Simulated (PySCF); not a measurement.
**AlCl3: fields and orbitals**

For AlCl3, the scripts below analyse its density (charges, bond critical points, surface potential), see where an electron leaves and enters and measure its response to a uniform field.

Method: levels as typed in each script, gas phase, geometry from GFN2-xTB; program: PySCF 2.14.0.

### 1 Starting geometry

SMILES `Cl[Al](Cl)Cl`, 4 atoms, charge 0, spin multiplicity 1.

Bond lengths: Cl1–Al2 2.030 Å, Al2–Cl3 2.030 Å, Al2–Cl4 2.030 Å. Angles: Cl1–Al2–Cl3 120.0°, Cl1–Al2–Cl4 120.0°, Cl3–Al2–Cl4 120.0°.

As a file:

```xyz
4

Cl    1.01507    1.75789    0.00000
Al   -0.00019    0.00000    0.00000
Cl    1.01492   -1.75798    0.00000
Cl   -2.02984    0.00009    0.00000
```

### 2 Density, bond paths and surface potential (B3LYP/def2-svpd)

Contents of input.py:

```python
import numpy as np
from pyscf import gto, scf, dft
from pyscf.scf import atom_ks, atom_hf
from scipy.linalg import block_diag

def solve(mol, dm0=None, hcore=None):
    mf = (dft.UKS if mol.spin else dft.RKS)(mol, xc='b3lyp')
    mf.grids.level = 3
    mf = mf.density_fit(auxbasis='def2-universal-jkfit')
    mf.conv_tol, mf.max_cycle = 1e-8, 80
    if hcore is not None:
        mf.get_hcore = lambda *args: hcore
    mf.kernel(dm0)
    if not mf.converged:
        mf = mf.newton().run(mf.mo_coeff, mf.mo_occ, max_cycle=30)
    assert mf.converged, 'SCF not converged'
    return mf

mol = gto.M(atom='''
Cl     1.01507     1.75789     0.00000
Al    -0.00019     0.00000     0.00000
Cl     1.01492    -1.75798     0.00000
Cl    -2.02984     0.00009     0.00000
''', basis='def2-svpd', charge=0, spin=0, verbose=4)
mf = solve(mol)
mf.analyze()
# spherically averaged free atoms, for the promolecule
atm = atom_ks.get_atm_nrks(mol, xc='b3lyp')
pro = block_diag(*[(atm[a[0]][2] * atm[a[0]][3]) @ atm[a[0]][2].T for a in mol._atom])
np.savez('result.npz', e=mf.e_tot, c=mf.mo_coeff, occ=mf.mo_occ, eps=mf.mo_energy, pro=pro, dip=mf.dip_moment(verbose=0), s2=mf.spin_square()[0])
```

The run is started by

```sh
$ OMP_NUM_THREADS=1 python input.py
```

### 4 Removing and adding an electron (B3LYP/def2-svpd)

Changes to input.py since step 2:

```diff
@@ -25,3 +25,12 @@
 mf = solve(mol)
-mf.analyze()
+out = dict(e0=mf.e_tot, dm0=mf.make_rdm1(), c=mf.mo_coeff, occ=mf.mo_occ, eps=mf.mo_energy)
+for name, dq, spin in [('cation', 1, 1)]:
+    ion = mol.copy().set(charge=mol.charge + dq, spin=spin).build()
+    mi = solve(ion)
+    if spin and dq > 0 and mol.nao < 130:
+        c, _, stable, _ = mi.stability(return_status=True)
+        if not stable:
+            mi = solve(ion, mi.make_rdm1(c, mi.mo_occ))
+    print(name, 'vertical energy change / eV', (mi.e_tot - mf.e_tot) * 27.211386)
+    out.update({'e_' + name: mi.e_tot, 'dm_' + name: mi.make_rdm1(), 's2_' + name: mi.spin_square()[0], 'eps_' + name: mi.mo_energy, 'occ_' + name: mi.mo_occ})
 # spherically averaged free atoms, for the promolecule
@@ -29,2 +38,2 @@
 pro = block_diag(*[(atm[a[0]][2] * atm[a[0]][3]) @ atm[a[0]][2].T for a in mol._atom])
-np.savez('result.npz', e=mf.e_tot, c=mf.mo_coeff, occ=mf.mo_occ, eps=mf.mo_energy, pro=pro, dip=mf.dip_moment(verbose=0), s2=mf.spin_square()[0])
+np.savez('result.npz', pro=pro, **out)
```

### 6 Response to an electric field (B3LYP/def2-svpd)

Contents of input.py:

```python
import numpy as np
from pyscf import gto, scf, dft
from pyscf.scf import atom_ks, atom_hf
from scipy.linalg import block_diag

def solve(mol, dm0=None, hcore=None):
    mf = (dft.UKS if mol.spin else dft.RKS)(mol, xc='b3lyp')
    mf.grids.level = 3
    mf = mf.density_fit(auxbasis='def2-universal-jkfit')
    mf.conv_tol, mf.max_cycle = 1e-8, 80
    if hcore is not None:
        mf.get_hcore = lambda *args: hcore
    mf.kernel(dm0)
    if not mf.converged:
        mf = mf.newton().run(mf.mo_coeff, mf.mo_occ, max_cycle=30)
    assert mf.converged, 'SCF not converged'
    return mf

mol = gto.M(atom='''
Cl     1.01507     1.75789     0.00000
Al    -0.00019     0.00000     0.00000
Cl     1.01492    -1.75798     0.00000
Cl    -2.02984     0.00009     0.00000
''', basis='def2-svpd', charge=0, spin=0, verbose=4)
field = np.array([0.004, 0.0, 0.0])  # atomic units
mol.set_common_orig(mol.atom_charges() @ mol.atom_coords() / mol.atom_charges().sum())
mf = solve(mol)
out = dict(dm0=mf.make_rdm1(), d0=mf.dip_moment(unit='AU'), e0=mf.e_tot)
for name, sign in (('p', 1), ('m', -1)):
    h = mf.get_hcore() + sign * np.einsum('x,xij->ij', field, mol.intor('int1e_r'))
    mi = solve(mol, mf.make_rdm1(), h)
    out.update({'dm' + name: mi.make_rdm1(), 'd' + name: mi.dip_moment(unit='AU'), 'e' + name: mi.e_tot})
# spherically averaged free atoms, for the promolecule
atm = atom_ks.get_atm_nrks(mol, xc='b3lyp')
pro = block_diag(*[(atm[a[0]][2] * atm[a[0]][3]) @ atm[a[0]][2].T for a in mol._atom])
np.savez('result.npz', pro=pro, **out)
```

(Steps that only read results are left out.)

Before running it: what results should come out? Wanted: dipole moment; HOMO, LUMO; vertical ionisation energy; polarisability along the field.

The runs gave:

```
                                        quantity            value
                 dipole moment (B3LYP/def2-svpd)           0.00 D
                    HOMO, LUMO (B3LYP/def2-svpd)  -9.17, -1.56 eV
    vertical ionisation energy (B3LYP/def2-svpd)         11.40 eV
polarisability along the field (B3LYP/def2-svpd)       67.7 bohr³
```

In words: At B3LYP/def2-svpd: The highest Hirshfeld charge is on Al2 (+0.50 e), the lowest on Cl1, Cl3 and Cl4 (−0.17 e). The ionisation energy from two SCF runs, 11.40 eV, lies 2.2 eV above −ε(HOMO) = 9.17 eV of the same level, B3LYP/def2-svpd, since self-interaction lifts this functional's HOMO. The geometry was not optimised at these levels.

**Sources of the measured values.**

The AlCl₃ monomer is a planar molecule of D₃h symmetry, in which three equivalent polar Al–Cl bonds surround an aluminium atom that is short of an electron pair and therefore readily forms the chlorine-bridged dimer Al₂Cl₆.

For the length of these bonds, one reference work gives 2.063 Å from gas electron diffraction [5] and another gives 206.8 pm (2.068 Å) [4], a difference of 0.005 Å. The electron-diffraction distance is averaged over thermal vibration and so exceeds the equilibrium distance of a static calculation, by roughly 0.01 Å.

The valence orbitals appear in the gas-phase photoelectron spectrum, for which a reference work lists six bands. The first four, at 12.01, 12.47, 12.73 and 13.33 eV, are assigned to chlorine π orbitals, and the last two, at 14.04 and 15.97 eV, to σ-bonding orbitals [3]. This count matches the symmetry: in D₃h the six chlorine π orbitals form four levels, two of them doubly degenerate, and the three σ-bonding orbitals form two levels, one of them doubly degenerate. The π bands span 1.32 eV, and the two σ bands lie 1.93 eV apart.

The enthalpy of formation of the gaseous monomer from the elements is given in compilations as −584.50 kJ/mol [1] and −583.2 kJ/mol [2], which differ by 1.3 kJ/mol. Both refer to one mole of AlCl₃ units as separate molecules, so the energy released on dimerisation is not included.

Sources

[1] a printed reference work, on thermochemical data of aluminium and boron compounds
[2] a printed reference work, on standard thermodynamic data of inorganic compounds
[3] a printed reference work, on photoelectron spectra of gaseous metal halides and oxides
[4] a printed reference work, on bond lengths and angles of period 3 molecules
[5] a printed reference work, on gas-phase structures of small inorganic molecules

Timing: 3 timed runs behind this (inputs of 4 atoms) needed 7.5 to 97 s of wall time each, on one thread of Intel Xeon Platinum 8259CL (Skylake/Cascade Lake). The hosts were shared, so the times are rough.
